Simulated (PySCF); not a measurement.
# WF₆: NMR shieldings, spin-spin couplings, relativistic core levels

What do calculations give for the NMR shieldings, spin-spin couplings, relativistic core levels of WF₆ (`[F][W@OH17]([F])([F])([F])([F])[F]`)?

Computed with PySCF 2.14.0 and routines of our own; the level stands in each step. Atoms count from 0.

**Experimental background.**

The standard enthalpy of formation of gaseous $\mathrm{WF_6}$ from the elements is compiled as $-1721.7\ \mathrm{kJ\,mol^{-1}}$ [4]. A second reference work gives $-1721\ \mathrm{kJ\,mol^{-1}}$ [3], without stating the physical state; the two figures may share one origin, so their closeness is not independent confirmation.

Photoelectron spectroscopy of the gas resolves six bands, all assigned to ionisation from fluorine 2p orbitals. Four of $\pi$ type lie at $15.35$, $16.07$, $16.83$ and $17.22\ \mathrm{eV}$, and two of $\sigma$ type at $18.45$ and $19.36\ \mathrm{eV}$ [1]. The first of these is the one to set beside a calculated lowest vertical ionisation energy; the others correspond to excited states of the cation. The $\pi$ bands span $1.87\ \mathrm{eV}$, and a gap of $1.23\ \mathrm{eV}$ separates them from the first $\sigma$ band.

The electronic absorption spectrum of the gas also shows six bands, assigned to charge transfer from fluorine 2p orbitals into the empty $t_{2g}\,\pi^*$ level. Those starting from $\pi$ orbitals have maxima at $7.23$, $8.05$, $8.60$ and $8.94\ \mathrm{eV}$, and those starting from $\sigma$ orbitals at $10.03$ and $11.05\ \mathrm{eV}$ [1]. These are excitation energies of the neutral molecule. The attraction between the promoted electron and the hole left on fluorine places each of them several electronvolts below the difference between the ionisation energy of the orbital it starts from and the electron affinity, so they call for an excited-state calculation, not a subtraction of those two quantities. As compiled values, both sets of bands are better suited to testing the order and spacing of levels than to testing agreement at the level of hundredths of an electronvolt.

The electron affinity is the least certain quantity here. One compiled value is $3.51 \pm 0.1\ \mathrm{eV}$, the first of several that the reference work lists [2]. Determinations for this molecule are known to disagree by more than $1\ \mathrm{eV}$, far beyond the quoted uncertainty, so this figure is a doubtful benchmark for a calculated electron affinity.

Sources

[1] a printed reference work, on electronic spectra of transition-metal halide and oxide molecules
[2] a printed reference work, on electron affinities of high-valent halides and oxides
[3] a printed reference work, on high-valent metal fluorides as organic fluorinating agents
[4] a printed reference work, on thermochemistry of gases and solids in plasma processing

This is context; the session makes no direct comparison.

## (1) The starting structure

7 atoms, charge 0, multiplicity 1; geometry from: GFN2-xTB.

## (2) Relaxing the molecule at PBE0-D3(BJ)/def2-SVP

What the job is given:

```
{"job": {"xc": "PBE0", "basis": "def2-SVP", "d3": "d3bj", "grid": 1, "maxiter": 30, "shake": 0.01, "kind": "geom"}, "charge": 0, "multiplicity": 1}
F      0.723460    -0.435470    -1.741010
W     -0.004990    -0.003940    -0.100000
F     -0.126970    -1.791710     0.294270
F      1.727730     0.059580     0.607990
F     -0.706190     0.405590     1.538180
F     -1.696880    -0.052010    -0.809810
F      0.117790     1.788860    -0.497630
```

On the command line:

```bash
> OMP_NUM_THREADS=1 python heavy_run.py task.json out
```

The driver reads the jobs from task.json and runs them one after another.

The log of the run:

```text
step   0  E = -665.37708627  max force = 0.024946
step   1  E = -665.37336427  max force = 0.046286
step   2  E = -665.37582861  max force = 0.021982
step   3  E = -665.37623200  max force = 0.016561
step   4  E = -665.37732798  max force = 0.005101
step   5  E = -665.37718842  max force = 0.006419
step   6  E = -665.37773083  max force = 0.004485
step   7  E = -665.37800735  max force = 0.001771
step   8  E = -665.37788447  max force = 0.003271
step   9  E = -665.37823095  max force = 0.001476
step  10  E = -665.37828237  max force = 0.001610
step  11  E = -665.37830849  max force = 0.000936
step  12  E = -665.37826745  max force = 0.001811
step  13  E = -665.37829523  max force = 0.001271
step  14  E = -665.37831494  max force = 0.000388
optimisation converged
```

Wall time 2.9 min (1 thread of Arm Neoverse N1, shared host); peak memory 0.49 GiB.

Along the way: (the energy doesn't fall at every step)

```
step  energy from step 0 (eV)  largest force component (eV/Å)
   0                   0.0000                          1.2828
   1                   0.1013                          2.3801
   2                   0.0342                          1.1304
   3                   0.0232                          0.8516
   4                  -0.0066                          0.2623
   5                  -0.0028                          0.3301
   6                  -0.0175                          0.2306
   7                  -0.0251                          0.0911
   8                  -0.0217                          0.1682
   9                  -0.0311                          0.0759
  10                  -0.0325                          0.0828
  11                  -0.0333                          0.0481
  12                  -0.0321                          0.0931
  13                  -0.0329                          0.0654
  14                  -0.0334                          0.0200
```

Distances of close pairs at the start and the end, largest changes first:

| bond | before (Å) | after (Å) | change (Å) |
| --- | --- | --- | --- |
| W1–F3 | 1.873 | 1.839 | -0.034 |
| W1–F4 | 1.828 | 1.839 | +0.011 |
| F0–W1 | 1.847 | 1.839 | -0.008 |
| W1–F2 | 1.835 | 1.839 | +0.004 |
| W1–F5 | 1.835 | 1.839 | +0.004 |
| W1–F6 | 1.840 | 1.839 | -0.001 |

The end geometry stands in the next job.

| at the end point | value |
| --- | --- |
| point group (found at 0.08 Å tolerance) | Oh |
| rotational constants (GHz, main isotopes) | 1.968, 1.967, 1.964 |
| dipole moment (D) | 0.02 |

## (3) NMR shieldings: PBE0/pcJ-1 W:dyall-v2z, spin–orbit

What the job is given:

```
{"job": {"kind": "hnmr", "xc": "PBE0", "basis": {"default": "pcJ-1", "W": "dyall-v2z"}, "rel": "so"}, "charge": 0, "multiplicity": 1}
F      0.999514    -0.316328    -1.617515
W      0.005554    -0.004992    -0.101888
F      0.044631    -1.797112     0.309568
F      1.552411     0.249308     0.859664
F     -0.990065     0.315388     1.410948
F     -1.538353    -0.264953    -1.066750
F     -0.039787     1.789574    -0.501687
```

Method: PBE0/pcJ-1 W:dyall-v2z GIAO NMR shielding, X2C with spin-orbit coupling, screened-nuclear two-electron part, Gaussian nuclei, gas phase.

The log of the run:

```text
spin-free SCF
coarse grid: 40736 points
cycle   1  E = -16741.4214653240  dE =  2.289e-01  |g| = 3.374e+00  |ddm| = 2.255e+00
cycle   2  E = -16726.9759422083  dE =  1.445e+01  |g| = 1.142e+01  |ddm| = 6.254e+00
cycle   3  E = -16742.7873332676  dE = -1.581e+01  |g| = 5.780e-01  |ddm| = 5.087e+00
cycle   4  E = -16742.7979186213  dE = -1.059e-02  |g| = 3.106e-01  |ddm| = 2.815e-01
cycle   5  E = -16742.8134471807  dE = -1.553e-02  |g| = 6.203e-02  |ddm| = 1.994e-01
cycle   6  E = -16742.8130197904  dE =  4.274e-04  |g| = 7.823e-02  |ddm| = 6.106e-02
cycle   7  E = -16742.8139696462  dE = -9.499e-04  |g| = 1.026e-02  |ddm| = 3.665e-02
cycle   8  E = -16742.8139847189  dE = -1.507e-05  |g| = 1.861e-03  |ddm| = 4.909e-03
cycle   9  E = -16742.8139849219  dE = -2.030e-07  |g| = 4.178e-04  |ddm| = 6.732e-04
final grid: 85216 points
cycle  10  E = -16742.8145926378  dE = -5.308e-05  |g| = 3.753e-02  |ddm| = 1.720e-03
cycle  11  E = -16742.8145920683  dE =  5.694e-07  |g| = 2.458e-03  |ddm| = 1.396e-03
cycle  12  E = -16742.8145888747  dE =  3.194e-06  |g| = 6.049e-03  |ddm| = 3.300e-03
cycle  13  E = -16742.8145927586  dE = -3.884e-06  |g| = 1.857e-04  |ddm| = 2.247e-03
cycle  14  E = -16742.8145927634  dE = -4.744e-09  |g| = 2.012e-05  |ddm| = 8.045e-05
converged SCF energy = -16742.8145927634
two-component SCF
cycle   1  E = -16735.5066166931  dE = -1.674e+04  |FDS-SDF| = 4.286e+02
cycle   2  E = -16754.7690876884  dE = -1.926e+01  |FDS-SDF| = 1.365e+00
cycle   3  E = -16754.7723940432  dE = -3.306e-03  |FDS-SDF| = 1.099e-01
cycle   4  E = -16754.7721234839  dE =  2.706e-04  |FDS-SDF| = 1.398e-01
cycle   5  E = -16754.7726272829  dE = -5.038e-04  |FDS-SDF| = 1.837e-02
cycle   6  E = -16754.7726464455  dE = -1.916e-05  |FDS-SDF| = 7.023e-03
cycle   7  E = -16754.7726541273  dE = -7.682e-06  |FDS-SDF| = 9.959e-04
cycle   8  E = -16754.7726547498  dE = -6.225e-07  |FDS-SDF| = 2.869e-04
cycle   9  E = -16754.7726547791  dE = -2.930e-08  |FDS-SDF| = 8.471e-05
converged, E = -16754.7726547791

Field gradients (au) and densities at the nuclei (bohr^-3)
atom        Vxx        Vyy        Vzz        centre      nuclear mean
  0 F     -0.2541    -0.2702     0.5243        449.675        449.656
  1 W     -0.0120    -0.0299     0.0419    1428091.481    1323996.276
  2 F     -0.2565    -0.2688     0.5253        449.675        449.656
  3 F     -0.2612    -0.2649     0.5261        449.675        449.656
  4 F     -0.2563    -0.2725     0.5288        449.675        449.655
  5 F     -0.2614    -0.2650     0.5264        449.675        449.656
  6 F     -0.2578    -0.2700     0.5278        449.675        449.655
without picture change
  1 W                            0.0476                   3648650.359

Core orbital energies (eV)
atom   shell        mean    spread
  1 W  1s       -69408.956   0.000
  1 W  2s       -12019.000   0.000
  1 W  3s        -2789.231   0.000
  1 W  4s         -589.032   0.000
  1 W  5s          -89.429   0.000
  1 W  2p1/2    -11488.182   0.000
  1 W  2p3/2    -10139.008   0.000
  1 W  3p1/2     -2553.210   0.000
  1 W  3p3/2     -2259.694   0.000
  1 W  4p1/2      -490.788   0.000
  1 W  4p3/2      -422.486   0.000
  1 W  5p1/2       -59.486   0.000
  1 W  5p3/2       -49.425   0.000
  1 W  3d3/2     -1863.708   0.000
  1 W  3d5/2     -1800.146   0.002
  1 W  4d3/2      -261.051   0.000
  1 W  4d5/2      -248.314   0.006
  1 W  4f5/2       -44.998   0.006
  1 W  4f7/2       -42.727   0.013

vertical triplet (scalar unrestricted SCF): 5.649 eV

Shielding tensors (ppm)
atom      isotropic    diamagn.    paramagn.     s11        s22        s33       span
  0 F       -18.11      472.38     -490.50    -144.89    -138.95     229.50     374.40
  1 W      5458.08     7753.62    -2295.54    5454.91    5458.94    5460.39       5.48
  2 F       -18.19      472.55     -490.74    -144.12    -139.66     229.20     373.33
  3 F       -18.24      472.60     -490.85    -142.56    -141.02     228.85     371.40
  4 F       -18.41      472.66     -491.08    -144.55    -138.72     228.04     372.59
  5 F       -18.27      472.45     -490.72    -142.58    -141.00     228.77     371.35
  6 F       -18.34      472.50     -490.84    -143.92    -139.47     228.36     372.28
```

It took 18 min on 1 thread of Arm Neoverse N1, shared host; peak memory 2.2 GiB.

Key values:

| quantity | value |
| --- | --- |
| energy from spin-orbit coupling | -11.9581 Eh |

## (4) Spin-spin couplings: PBE0/pcJ-1 W:dyall-v2z, spin–orbit

Settings changed since step 3:

```diff
@@ -1,2 +1,2 @@
-{"job": {"kind": "hnmr", "xc": "PBE0", "basis": {"default": "pcJ-1", "W": "dyall-v2z"}, "rel": "so"}, "charge": 0, "multiplicity": 1}
+{"job": {"kind": "hj", "xc": "PBE0", "basis": {"default": "pcJ-1", "W": "dyall-v2z"}, "rel": "so", "atoms": [1]}, "charge": 0, "multiplicity": 1}
 F      0.999514    -0.316328    -1.617515
```

Method: PBE0/pcJ-1 W:dyall-v2z indirect spin-spin coupling, X2C with spin-orbit coupling, screened-nuclear two-electron part, Gaussian nuclei, gas phase.

The log of the run:

```text
spin-free SCF
coarse grid: 40736 points
cycle   1  E = -16741.4214653240  dE =  2.289e-01  |g| = 3.374e+00  |ddm| = 2.255e+00
cycle   2  E = -16726.9759422083  dE =  1.445e+01  |g| = 1.142e+01  |ddm| = 6.254e+00
cycle   3  E = -16742.7873332676  dE = -1.581e+01  |g| = 5.780e-01  |ddm| = 5.087e+00
cycle   4  E = -16742.7979186213  dE = -1.059e-02  |g| = 3.106e-01  |ddm| = 2.815e-01
cycle   5  E = -16742.8134471807  dE = -1.553e-02  |g| = 6.203e-02  |ddm| = 1.994e-01
cycle   6  E = -16742.8130197904  dE =  4.274e-04  |g| = 7.823e-02  |ddm| = 6.106e-02
cycle   7  E = -16742.8139696462  dE = -9.499e-04  |g| = 1.026e-02  |ddm| = 3.665e-02
cycle   8  E = -16742.8139847189  dE = -1.507e-05  |g| = 1.861e-03  |ddm| = 4.909e-03
cycle   9  E = -16742.8139849219  dE = -2.030e-07  |g| = 4.178e-04  |ddm| = 6.732e-04
final grid: 85216 points
cycle  10  E = -16742.8145926378  dE = -5.308e-05  |g| = 3.753e-02  |ddm| = 1.720e-03
cycle  11  E = -16742.8145920683  dE =  5.694e-07  |g| = 2.458e-03  |ddm| = 1.396e-03
cycle  12  E = -16742.8145888747  dE =  3.194e-06  |g| = 6.049e-03  |ddm| = 3.300e-03
cycle  13  E = -16742.8145927586  dE = -3.884e-06  |g| = 1.857e-04  |ddm| = 2.247e-03
cycle  14  E = -16742.8145927634  dE = -4.744e-09  |g| = 2.012e-05  |ddm| = 8.045e-05
converged SCF energy = -16742.8145927634
two-component SCF
cycle   1  E = -16735.5066166931  dE = -1.674e+04  |FDS-SDF| = 4.286e+02
cycle   2  E = -16754.7690876884  dE = -1.926e+01  |FDS-SDF| = 1.365e+00
cycle   3  E = -16754.7723940432  dE = -3.306e-03  |FDS-SDF| = 1.099e-01
cycle   4  E = -16754.7721234839  dE =  2.706e-04  |FDS-SDF| = 1.398e-01
cycle   5  E = -16754.7726272829  dE = -5.038e-04  |FDS-SDF| = 1.837e-02
cycle   6  E = -16754.7726464455  dE = -1.916e-05  |FDS-SDF| = 7.023e-03
cycle   7  E = -16754.7726541273  dE = -7.682e-06  |FDS-SDF| = 9.959e-04
cycle   8  E = -16754.7726547498  dE = -6.225e-07  |FDS-SDF| = 2.869e-04
cycle   9  E = -16754.7726547791  dE = -2.930e-08  |FDS-SDF| = 8.471e-05
converged, E = -16754.7726547791

Indirect spin-spin couplings
  i        j     bonds      J/Hz   K/1e19 T2/J   anisotropy/Hz
  1 183W    0  19F    1      -43.98      -92.22      1082.5
  1 183W    2  19F    1      -43.80      -91.86      1081.9
  1 183W    3  19F    1      -43.54      -91.30      1081.5
  1 183W    4  19F    1      -43.28      -90.76      1080.2
  1 183W    5  19F    1      -43.55      -91.34      1081.3
  1 183W    6  19F    1      -43.23      -90.67      1080.7
```

Wall time 11 min (1 thread of Arm Neoverse N1, shared host); peak memory 1.6 GiB.

Key values:

```
                       quantity        value
energy from spin-orbit coupling  -11.9581 Eh
```

## (5) Relativistic core levels: PBE0/pcJ-1 W:dyall-v2z, spin–orbit

What the job is given:

```
{"job": {"kind": "hxps", "xc": "PBE0", "basis": {"default": "pcJ-1", "W": "dyall-v2z"}, "rel": "so", "holes": [[1, "4f"], [1, "4d"]]}, "charge": 0, "multiplicity": 1}
F      0.999514    -0.316328    -1.617515
W      0.005554    -0.004992    -0.101888
F      0.044631    -1.797112     0.309568
F      1.552411     0.249308     0.859664
F     -0.990065     0.315388     1.410948
F     -1.538353    -0.264953    -1.066750
F     -0.039787     1.789574    -0.501687
```

With the program's defaults for keys left out, this is: PBE0/pcJ-1 W:dyall-v2z core ionisation, delta-SCF with one localised hole, X2C with spin-orbit coupling, screened-nuclear two-electron part, Gaussian nuclei, gas phase.

The log of the run:

```text
spin-free SCF
coarse grid: 40736 points
cycle   1  E = -16741.4214653240  dE =  2.289e-01  |g| = 3.374e+00  |ddm| = 2.255e+00
cycle   2  E = -16726.9759422083  dE =  1.445e+01  |g| = 1.142e+01  |ddm| = 6.254e+00
cycle   3  E = -16742.7873332676  dE = -1.581e+01  |g| = 5.780e-01  |ddm| = 5.087e+00
cycle   4  E = -16742.7979186213  dE = -1.059e-02  |g| = 3.106e-01  |ddm| = 2.815e-01
cycle   5  E = -16742.8134471807  dE = -1.553e-02  |g| = 6.203e-02  |ddm| = 1.994e-01
cycle   6  E = -16742.8130197904  dE =  4.274e-04  |g| = 7.823e-02  |ddm| = 6.106e-02
cycle   7  E = -16742.8139696462  dE = -9.499e-04  |g| = 1.026e-02  |ddm| = 3.665e-02
cycle   8  E = -16742.8139847189  dE = -1.507e-05  |g| = 1.861e-03  |ddm| = 4.909e-03
cycle   9  E = -16742.8139849219  dE = -2.030e-07  |g| = 4.178e-04  |ddm| = 6.732e-04
final grid: 85216 points
cycle  10  E = -16742.8145926378  dE = -5.308e-05  |g| = 3.753e-02  |ddm| = 1.720e-03
cycle  11  E = -16742.8145920683  dE =  5.694e-07  |g| = 2.458e-03  |ddm| = 1.396e-03
cycle  12  E = -16742.8145888747  dE =  3.194e-06  |g| = 6.049e-03  |ddm| = 3.300e-03
cycle  13  E = -16742.8145927586  dE = -3.884e-06  |g| = 1.857e-04  |ddm| = 2.247e-03
cycle  14  E = -16742.8145927634  dE = -4.744e-09  |g| = 2.012e-05  |ddm| = 8.045e-05
converged SCF energy = -16742.8145927634
two-component SCF
cycle   1  E = -16735.5066166931  dE = -1.674e+04  |FDS-SDF| = 4.286e+02
cycle   2  E = -16754.7690876884  dE = -1.926e+01  |FDS-SDF| = 1.365e+00
cycle   3  E = -16754.7723940432  dE = -3.306e-03  |FDS-SDF| = 1.099e-01
cycle   4  E = -16754.7721234839  dE =  2.706e-04  |FDS-SDF| = 1.398e-01
cycle   5  E = -16754.7726272829  dE = -5.038e-04  |FDS-SDF| = 1.837e-02
cycle   6  E = -16754.7726464455  dE = -1.916e-05  |FDS-SDF| = 7.023e-03
cycle   7  E = -16754.7726541273  dE = -7.682e-06  |FDS-SDF| = 9.959e-04
cycle   8  E = -16754.7726547498  dE = -6.225e-07  |FDS-SDF| = 2.869e-04
cycle   9  E = -16754.7726547791  dE = -2.930e-08  |FDS-SDF| = 8.471e-05
converged, E = -16754.7726547791

Field gradients (au) and densities at the nuclei (bohr^-3)
atom        Vxx        Vyy        Vzz        centre      nuclear mean
  0 F     -0.2541    -0.2702     0.5243        449.675        449.656
  1 W     -0.0120    -0.0299     0.0419    1428091.481    1323996.276
  2 F     -0.2565    -0.2688     0.5253        449.675        449.656
  3 F     -0.2612    -0.2649     0.5261        449.675        449.656
  4 F     -0.2563    -0.2725     0.5288        449.675        449.655
  5 F     -0.2614    -0.2650     0.5264        449.675        449.656
  6 F     -0.2578    -0.2700     0.5278        449.675        449.655
without picture change
  1 W                            0.0476                   3648650.359

Core orbital energies (eV)
atom   shell        mean    spread
  1 W  1s       -69408.956   0.000
  1 W  2s       -12019.000   0.000
  1 W  3s        -2789.231   0.000
  1 W  4s         -589.032   0.000
  1 W  5s          -89.429   0.000
  1 W  2p1/2    -11488.182   0.000
  1 W  2p3/2    -10139.008   0.000
  1 W  3p1/2     -2553.210   0.000
  1 W  3p3/2     -2259.694   0.000
  1 W  4p1/2      -490.788   0.000
  1 W  4p3/2      -422.486   0.000
  1 W  5p1/2       -59.486   0.000
  1 W  5p3/2       -49.425   0.000
  1 W  3d3/2     -1863.708   0.000
  1 W  3d5/2     -1800.146   0.002
  1 W  4d3/2      -261.051   0.000
  1 W  4d5/2      -248.314   0.006
  1 W  4f5/2       -44.998   0.006
  1 W  4f7/2       -42.727   0.013

hole in 4f7/2 of atom 1
cycle   1  E = -16752.6258919248  dE = -1.675e+04  |FDS-SDF| = 2.826e+00
cycle   2  E = -16750.9693145932  dE =  1.657e+00  |FDS-SDF| = 5.768e+00
cycle   3  E = -16752.9963449437  dE = -2.027e+00  |FDS-SDF| = 7.128e-01
cycle   4  E = -16753.0390103554  dE = -4.267e-02  |FDS-SDF| = 1.776e+00
cycle   5  E = -16753.1194465808  dE = -8.044e-02  |FDS-SDF| = 3.475e-01
cycle   6  E = -16753.0991801475  dE =  2.027e-02  |FDS-SDF| = 3.187e-01
cycle   7  E = -16753.1856417006  dE = -8.646e-02  |FDS-SDF| = 8.693e-01
cycle   8  E = -16753.1411159216  dE =  4.453e-02  |FDS-SDF| = 2.763e-01
cycle   9  E = -16753.1966433747  dE = -5.553e-02  |FDS-SDF| = 6.155e-01
cycle  10  E = -16753.1535099418  dE =  4.313e-02  |FDS-SDF| = 2.946e-01
cycle  11  E = -16753.2021554133  dE = -4.865e-02  |FDS-SDF| = 7.619e-01
...
cycle  51  E = -16753.2847909227  dE = -1.575e-01  |FDS-SDF| = 7.334e-01
cycle  52  E = -16753.1369479525  dE =  1.478e-01  |FDS-SDF| = 6.402e-01
cycle  53  E = -16753.2413113103  dE = -1.044e-01  |FDS-SDF| = 3.174e-01
cycle  54  E = -16753.1704115354  dE =  7.090e-02  |FDS-SDF| = 4.702e-01
cycle  55  E = -16753.2642678794  dE = -9.386e-02  |FDS-SDF| = 5.462e-01
cycle  56  E = -16753.1502535577  dE =  1.140e-01  |FDS-SDF| = 5.916e-01
cycle  57  E = -16753.2697254084  dE = -1.195e-01  |FDS-SDF| = 6.714e-01
cycle  58  E = -16753.0980124293  dE =  1.717e-01  |FDS-SDF| = 8.121e-01
cycle  59  E = -16753.2209101883  dE = -1.229e-01  |FDS-SDF| = 2.747e-01
cycle  60  E = -16753.1966610811  dE =  2.425e-02  |FDS-SDF| = 3.640e-01
not converged, last E = -16753.1966610811
hole in 4d5/2 of atom 1
cycle   1  E = -16744.9927263792  dE = -1.674e+04  |FDS-SDF| = 3.288e+00
cycle   2  E = -16743.0787126239  dE =  1.914e+00  |FDS-SDF| = 6.489e+00
cycle   3  E = -16745.3959023061  dE = -2.317e+00  |FDS-SDF| = 8.203e-01
cycle   4  E = -16745.4709000424  dE = -7.500e-02  |FDS-SDF| = 3.795e-01
cycle   5  E = -16745.4897883469  dE = -1.889e-02  |FDS-SDF| = 1.212e-02
cycle   6  E = -16745.4898065348  dE = -1.819e-05  |FDS-SDF| = 2.378e-03
cycle   7  E = -16745.4898093048  dE = -2.770e-06  |FDS-SDF| = 2.225e-03
cycle   8  E = -16745.4898105031  dE = -1.198e-06  |FDS-SDF| = 8.715e-04
cycle   9  E = -16745.4898110896  dE = -5.865e-07  |FDS-SDF| = 3.074e-04
cycle  10  E = -16745.4898111589  dE = -6.924e-08  |FDS-SDF| = 2.069e-04
converged, E = -16745.4898111589

Core binding energies (eV)
atom   line    delta-SCF   -orbital   splitting
  1 W  4f7/2        None      42.73     2.272
  1 W  4d5/2     252.599     248.31    12.737
```

Wall time 38 min (1 thread of Arm Neoverse N1, shared host); peak memory 1.9 GiB.

Warnings kept with the result: a core hole did not converge or filled up.

In short:

```csv
quantity,value
energy from spin-orbit coupling,-11.9581 Eh
```

## (6) Results

| quantity | value |
| --- | --- |
| point group | Oh |
| rotational constants (main isotopes) | 1.97, 1.97, 1.96 GHz |
| energy from spin-orbit coupling (step 3, PBE0/pcJ-1 W:dyall-v2z, spin–orbit) | -11.9581 Eh |
| shieldings (step 3, PBE0/pcJ-1 W:dyall-v2z, spin–orbit) | F0 -18.1, W1 5458.1, F2 -18.2, F3 -18.2, F4 -18.4, F5 -18.3, F6 -18.3 ppm |
| energy from spin-orbit coupling (step 4, PBE0/pcJ-1 W:dyall-v2z, spin–orbit) | -11.9581 Eh |
| largest reduced coupling (step 4, PBE0/pcJ-1 W:dyall-v2z, spin–orbit) | W1–F0: J = -44.0 Hz, K = -92·10¹⁹ T²/J |
| W1 4d5/2 binding energy (step 5, PBE0/pcJ-1 W:dyall-v2z, spin–orbit) | 252.6 eV, 4d3/2 265.3 eV |
| energy from spin-orbit coupling (step 5, PBE0/pcJ-1 W:dyall-v2z, spin–orbit) | -11.9581 Eh |

**Reading.** Over 14 steps the energy fell by 0.033 eV; of the close pairs, W1–F3 changed most, 1.873 to 1.839 Å.
